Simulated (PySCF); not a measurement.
# One shape, several levels: B2 (SMILES B#B)

We compute a comparison of 6 runs (U-r2SCAN/6-31G, U-wB97X-V/6-31G, UPBE0/6-31G, UMP2/6-31G, NEVPT2(4,4)/6-31G, NEVPT2(6,8)/6-31G) of B2. Input form: a Python script.

The results are computed with PySCF 2.14.0.

9 further runs of the same task are left out: 9 set aside as unsound or not needed.

**Experimental background.**

Diboron, B₂: measured properties of the free molecule

The values refer to gaseous B₂ in its triplet ground state, X ³Σg⁻, and all are taken from reference works. The bond length is given as 1.59 Å [1] and, for the equilibrium distance, as 1.589 Å [2]; the two agree to within rounding. The rotational constant Bₑ, from electronic spectroscopy, is 1.212 cm⁻¹ [4]. With the mass of ¹¹B it corresponds to the same bond length, so it is best compared with a calculation for ¹¹B₂. The harmonic stretching wavenumber ωₑ is 1051.3 cm⁻¹, also from electronic spectroscopy [4], and appears elsewhere as 1051 cm⁻¹ [3]. Anharmonicity has been removed from it, so its counterpart is a computed harmonic wavenumber, not a computed fundamental.

The bond strength is known much less closely. A bond enthalpy of 290 kJ/mol is given for B₂ → 2 B [5], a rounded textbook figure. Two older values are a dissociation energy of 3.0 ± 0.5 eV [1], which is also about 290 kJ/mol, and a D₀ of 276 ± 21 kJ/mol [6]. The three agree within the stated uncertainties, which are too wide to discriminate between calculations of good quality.

Sources

[1] a printed reference work, on molecular orbitals and bonding in diatomic molecules
[2] a printed reference work, on semiempirical orbital calculations compared with observed diatomic molecules
[3] a printed reference work, on vibrational spectra of diatomic molecules
[4] a printed reference work, on spectroscopic constants of diatomic molecules
[5] a printed reference work, on molecular orbitals of second-row diatomic molecules
[6] a printed reference work, on spatial-energy parameters and molecular dissociation energies

This is context; the session makes no direct comparison.

**1. The system as given**

The species is B2 (2 atoms), meant as a triplet with charge 0. As SMILES, `B#B`. The B1–B2 distance was set to 2.529 Å, away from the relaxed value.

**2. The energy at U-r2SCAN/6-31G (run 1)**

File job.py:

```python
from pyscf import gto, dft

mol = gto.Mole()
mol.atom = [
    ('B', (0.000000, 0.000000, -1.124080)),
    ('B', (0.000000, 0.000000, 1.405120)),
]
mol.max_memory = 1860
mol.basis = '6-31g'
mol.verbose = 3
mol.spin = 2
mol.build()

calc0 = dft.UKS(mol, xc='r2scan')
calc0.conv_tol = 1e-10
calc0.grids.level = 5
calc0.kernel()
if not calc0.converged:
    calc0 = calc0.newton().run(calc0.mo_coeff, calc0.mo_occ)

energy = calc0.e_tot
print('E = %.10f Eh' % energy)
```

The run is started by

```bash
OMP_NUM_THREADS=1 python job.py
```

The program printed:

```text
WARN: HOMO -0.116499930934744 >= LUMO -0.135576736639201

converged SCF energy = -49.3087188635064  <S^2> = 2.0097255  2S+1 = 3.0064766
E = -49.3087188635 Eh
```

It took 2.5 s on 1 thread of Arm Neoverse V2, shared host; peak memory 0.19 GiB.

**3. The energy at U-wB97X-V/6-31G (run 2)**

File run.py:

```python
from pyscf import gto, dft

mol = gto.M(
    atom='''
B      0.000000     0.000000    -1.124080
B      0.000000     0.000000     1.405120
''',
    max_memory=1860,
    basis='6-31g',
    spin=2,
    charge=0,
    verbose=4,
)

mf = dft.UKS(mol)
mf.xc = 'wb97x-v'
mf.grids.level = 5
mf.conv_tol = 1e-10
mf.nlcgrids.level = 1
mf.kernel()
if not mf.converged:
    mf = mf.newton().run(mf.mo_coeff, mf.mo_occ)

e_final = mf.e_tot
print('E = %.10f Eh' % e_final)
```

The run is started by

```bash
OMP_NUM_THREADS=1 python run.py
```

The program printed:

```text
PySCF version 2.14.0

[... 60 lines left out ...]
[... the frontier-level lines of each cycle are left out ...]
[... 3 lines left out ...]
[... 34 lines left out ...]
converged SCF energy = -49.3197636262497  <S^2> = 2.0189535  2S+1 = 3.0126092
E = -49.3197636262 Eh
```

Wall time 4.5 s (1 thread of Arm Neoverse V2, shared host); peak memory 0.17 GiB.

Run 3 isn't shown in full; the table further down has it.

**4. A single-point energy at UMP2/6-31G (run 4)**

File input.xyz:

```xyz
2
B2
B      0.000000     0.000000    -1.124080
B      0.000000     0.000000     1.405120
```

File run.py:

```python
from pyscf import gto, mp

mol = gto.M(
    atom='input.xyz',
    max_memory=1860,
    spin=2,
    verbose=4,
    basis='6-31g',
)

hf = mol.UHF()
hf.conv_tol = 1e-10
hf.kernel()
if not hf.converged:
    hf = hf.newton().run(hf.mo_coeff, hf.mo_occ)

pt = mp.MP2(hf, frozen=2).run()
e_tot = pt.e_tot
print('E = %.10f Eh' % e_tot)
```

The run is started by

```bash
OMP_NUM_THREADS=1 python run.py
```

The program printed:

```text
PySCF version 2.14.0

[... 35 lines left out ...]
[... the frontier-level lines of each cycle are left out ...]
[... 3 lines left out ...]
[... 38 lines left out ...]
converged SCF energy = -49.0399721910328  <S^2> = 2.059812  2S+1 = 3.0396132
[... 1 line left out ...]
******** <class 'pyscf.mp.ump2.UMP2'> ********
nocc = (np.int64(4), np.int64(2)), nmo = (16, 16)
frozen orbitals 2
E(UMP2) = -49.1075194836946  E_corr = -0.0675472926618536
E(SCS-UMP2) = -49.1063433772582  E_corr = -0.0663711862254477
E_corr(same-spin) = -0.0169448826562807
E_corr(oppo-spin) = -0.0506024100055729
E = -49.1075194837 Eh
```

Run time: 0.54 s. Hardware: 1 thread of Arm Neoverse V2, shared host; peak memory 0.12 GiB.

Run 5 isn't shown in full; the table further down has it.

**5. A single-point energy at NEVPT2(6,8)/6-31G (run 6)**

File geometry.xyz:

```xyz
2
B2
B      0.000000     0.000000    -1.124080
B      0.000000     0.000000     1.405120
```

File input.py:

```python
import numpy
from pyscf import gto, scf, mp, mcscf, mrpt

mol = gto.Mole()
mol.atom = 'geometry.xyz'
mol.max_memory = 1860
mol.spin = 2
mol.basis = '6-31g'
mol.verbose = 3
mol.build()

myscf = mol.ROHF()
myscf.conv_tol = 1e-10
myscf.kernel()
if not myscf.converged:
    myscf = myscf.newton().run(myscf.mo_coeff, myscf.mo_occ)

pt = mp.MP2(scf.addons.convert_to_uhf(myscf)).run()
noons, natorbs = mcscf.addons.make_natural_orbitals(pt)
print('natural occupations', numpy.round(noons[:40], 4))
cas = mcscf.CASSCF(myscf, 8, 6)
cas.fix_spin_(ss=2.0)
cas.natorb = True
cas.kernel(natorbs)
e_pt2 = mrpt.NEVPT(cas).kernel()
e_final = cas.e_tot + e_pt2
print('E = %.10f Eh' % e_final)
```

The run is started by

```bash
OMP_NUM_THREADS=1 python input.py
```

The program printed:

```text
converged SCF energy = -49.032698823916
E(UMP2) = -49.110848795168  E_corr = -0.0781499712519991
E(SCS-UMP2) = -49.1099817691385  E_corr = -0.0772829452225058
natural occupations [1.9999e+00 1.9999e+00 1.9711e+00 1.9509e+00 9.8720e-01 9.7500e-01
 3.8300e-02 3.4100e-02 1.3600e-02 1.2900e-02 6.7000e-03 4.4000e-03
 2.3000e-03 1.6000e-03 8.0000e-04 7.0000e-04 4.0000e-04 2.0000e-04]
CASSCF energy = -49.1380975619135
CASCI E = -49.1380975619135  E(CI) = -7.05608303962366  S^2 = 2.0000000
Sr    (-1)',   E = -0.00845079330736
Si    (+1)',   E = -0.00007711849925
Sijrs (0)  ,   E = -0.00040123457299
Sijr  (+1) ,   E = -0.00032241434130
Srsi  (-1) ,   E = -0.00035983135893
Srs   (-2) ,   E = -0.00651930791244
Sij   (+2) ,   E = -0.00004610736734
Sir   (0)' ,   E = -0.00067547805247
Nevpt2 Energy = -0.016852285412085
E = -49.1549498473 Eh
```

It took 1.4 s on 1 thread of Arm Neoverse V2, shared host; peak memory 0.13 GiB.

**6. The series**

```tsv
run	level	nlc grid	integration grid	energy (Eh)	dipole moment (D) of the reference	HOMO energy (eV)	LUMO energy (eV)	wall time
1	U-r2SCAN/6-31G	–	5	-49.308719	0.00	-4.49	-3.68	2.5 s
2	U-wB97X-V/6-31G	1	5	-49.319764	0.00	-6.74	-0.43	4.5 s
3	UPBE0/6-31G	–	5	-49.266518	0.00	-5.00	-2.89	1.6 s
4	UMP2/6-31G	–	–	-49.107519	0.00	-6.41	0.52	0.54 s
5	NEVPT2(4,4)/6-31G	–	–	-49.118828	0.00	–	–	0.62 s
6	NEVPT2(6,8)/6-31G	–	–	-49.154950	0.00	–	–	1.4 s
```

**7. Outcome**

| quantity | value |
| --- | --- |
| run 6: total energy | -49.15495 Eh |
| run 6: dipole moment (Hartree–Fock density) | 0.00 D |

**Reading.** Totals of different functionals can't be ranked against each other. All runs together took 11 s, the longest 4.5 s.
